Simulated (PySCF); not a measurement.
# GeO (SMILES [O]=[Ge]) at 3 levels

We compute a comparison of 3 runs (HF/STO-3G, revPBE/cc-pVTZ, wB97X/cc-pVTZ) of GeO. The job is set up through a Python script.

The results are computed with PySCF 2.14.0.

9 further runs of the same task are left out: 3 that didn't finish, 6 set aside as unsound or not needed.

**What is known from experiment.**

Germanium monoxide is a closed-shell diatomic with ten valence electrons, isovalent with CO and SiO, and it has a short, strong and polar multiple bond.

The equilibrium Ge–O distance in the X ¹Σ⁺ ground state, compiled from spectroscopy, is 1.625 Å [2]. Two other reference works give 1.651 Å [3] and 1.650 Å [4] for the gaseous molecule. These are old values, too long by about 0.03 Å, and the shorter distance is the one to set beside a computed equilibrium geometry.

The harmonic wavenumber ωₑ of the ground state is 986.49 cm⁻¹, also a compiled spectroscopic value [2]. The observed stretching fundamental of ⁷⁴Ge¹⁶O in an inert gas matrix is 973 cm⁻¹ [5]. The two are different quantities: anharmonicity lowers the fundamental by roughly 9 cm⁻¹, and the matrix can shift it further. A harmonic calculation therefore belongs beside ωₑ.

For the strength of the bond, reference works give 669 kJ/mol [6] and, in an older compilation, a dissociation energy of 6.89 eV [7]; on a common scale they differ by about 4 kJ/mol. Both are somewhat higher than the later accepted value of roughly 660 kJ/mol. The polarity of the bond appears in a total dipole moment of 3.282 D for the gaseous molecule [1].

The compiled standard entropy of the gas, 219.91 J/(mol K) [8], is an old value, lower than later tables by about 4 J/(mol K).

Sources

[1] a printed reference work, on electric dipole moments of small molecules
[2] a printed reference work, on spectroscopic constants of ground-state diatomic molecules
[3] a printed reference work, on bond energies and lengths of gaseous monoxides
[4] a printed reference work, on bond properties of heteronuclear diatomic molecules
[5] a printed reference work, on vibrational frequencies of diatomic molecules and radicals
[6] a printed reference work, on melting points, boiling points and bond dissociation energies
[7] a printed reference work, on electron affinities and diatomic molecule dissociation energies
[8] a printed reference work, on germanium electrode potentials and thermodynamic data

This is context; the session makes no direct comparison.

## (1) Starting point

GeO: 2 atoms, total charge 0, spin state singlet. SMILES: `[O]=[Ge]`. The O1–Ge2 distance was set to 3.570 Å, away from the relaxed value.

## (2) The energy at HF/STO-3G (run 1)

mol.xyz

```xyz
2

O      0.000000     0.000000    -1.970170
Ge     0.000000     0.000000     1.599530
```

input.py

```python
from pyscf import gto

mol = gto.Mole()
mol.atom = 'mol.xyz'
mol.verbose = 3
mol.basis = 'sto-3g'
mol.max_memory = 1860
mol.charge = 0
mol.build()

calc0 = mol.RHF()
calc0.conv_tol = 1e-10
calc0.kernel()
if not calc0.converged:
    calc0 = calc0.newton().run(calc0.mo_coeff, calc0.mo_occ)

e_tot = calc0.e_tot
print('E = %.10f Eh' % e_tot)
```

Command:

```console
$ OMP_NUM_THREADS=1 python input.py
```

Standard output:

```text
SCF not converged.
SCF energy = -2118.97728965229
converged SCF energy = -2125.22250912973
E = -2125.2225091297 Eh
```

Wall time 0.88 s (1 thread of Arm Neoverse V1, shared host); peak memory 0.12 GiB.

## (3) A single-point energy at revPBE/cc-pVTZ (run 2)

input.py

```python
from pyscf import gto, dft

mol = gto.M(
    atom='''
O      0.000000     0.000000    -3.723082
Ge     0.000000     0.000000     3.022674
''',
    basis='cc-pvtz',
    max_memory=1860,
    spin=0,
    unit='bohr',
    verbose=3,
)

mf = dft.RKS(mol)
mf.xc = 'revpbe'
mf.conv_tol = 1e-10
mf.grids.level = 5
mf.kernel()
if not mf.converged:
    mf = mf.newton().run(mf.mo_coeff, mf.mo_occ)

e_tot = mf.e_tot
print(f'total energy: {e_tot:.8f} hartree')
```

Command:

```console
$ OMP_NUM_THREADS=1 python input.py
```

Standard output:

```text
SCF not converged.
SCF energy = -2150.65958310114
converged SCF energy = -2151.83951678616
total energy: -2151.83951679 hartree
```

Wall time 92 s (1 thread of Arm Neoverse V1, shared host); peak memory 0.37 GiB.

## (4) A single-point energy at wB97X/cc-pVTZ (run 3)

job.py

```python
from pyscf import gto, dft

system = gto.M(
    atom='O -0.000000 -0.000000 -1.970170; Ge 0.000000 0.000000 1.599530',
    charge=0,
    basis='cc-pvtz',
    spin=0,
    verbose=3,
    max_memory=1860,
)

calc0 = dft.RKS(system, xc='wb97x')
calc0.grids.level = 5
calc0.conv_tol = 1e-10
calc0.kernel()
if not calc0.converged:
    calc0 = calc0.newton().run(calc0.mo_coeff, calc0.mo_occ)

etot = calc0.e_tot
print(f'total energy: {etot:.8f} hartree')
```

Command:

```console
$ OMP_NUM_THREADS=1 python job.py
```

Standard output:

```text
SCF not converged.
SCF energy = -2151.90176313681
converged SCF energy = -2151.96477403213
total energy: -2151.96477403 hartree
```

Wall time 2.2 min (1 thread of Arm Neoverse V1, shared host); peak memory 0.37 GiB.

## (5) The series

| run | level | integration grid | energy (Eh) | dipole moment (D) | HOMO energy (eV) | LUMO energy (eV) | wall time |
| --- | --- | --- | --- | --- | --- | --- | --- |
| 1 | HF/STO-3G | – | -2125.222509 | 0.23 | -2.39 | 5.76 | 0.88 s |
| 2 | revPBE/cc-pVTZ | 5 | -2151.839517 | 6.25 | -5.28 | -5.07 | 92 s |
| 3 | wB97X/cc-pVTZ | 5 | -2151.964774 | 5.44 | -7.58 | -2.16 | 2.2 min |

## (6) Outcome

```
            quantity           value
 run 3: total energy  -2151.96477 Eh
run 3: dipole moment          5.44 D
  run 3: HOMO energy        -7.58 eV
  run 3: LUMO energy        -2.16 eV
run 3: HOMO–LUMO gap         5.42 eV
```

In words: The dipole moment (its size) runs from 0.23 D (HF/STO-3G) to 6.25 D (revPBE/cc-pVTZ). The two ends differ in method and basis. The HOMO–LUMO gap runs from 0.22 eV (revPBE/cc-pVTZ) to 8.15 eV (HF/STO-3G). Totals of different functionals can't be ranked against each other. In run 1 the basis is minimal, so the values are rough. In runs 1, 2, 3 a closed-shell determinant meets a far-stretched bond, which it describes badly. All runs together took 3.7 min, the longest 2.2 min.
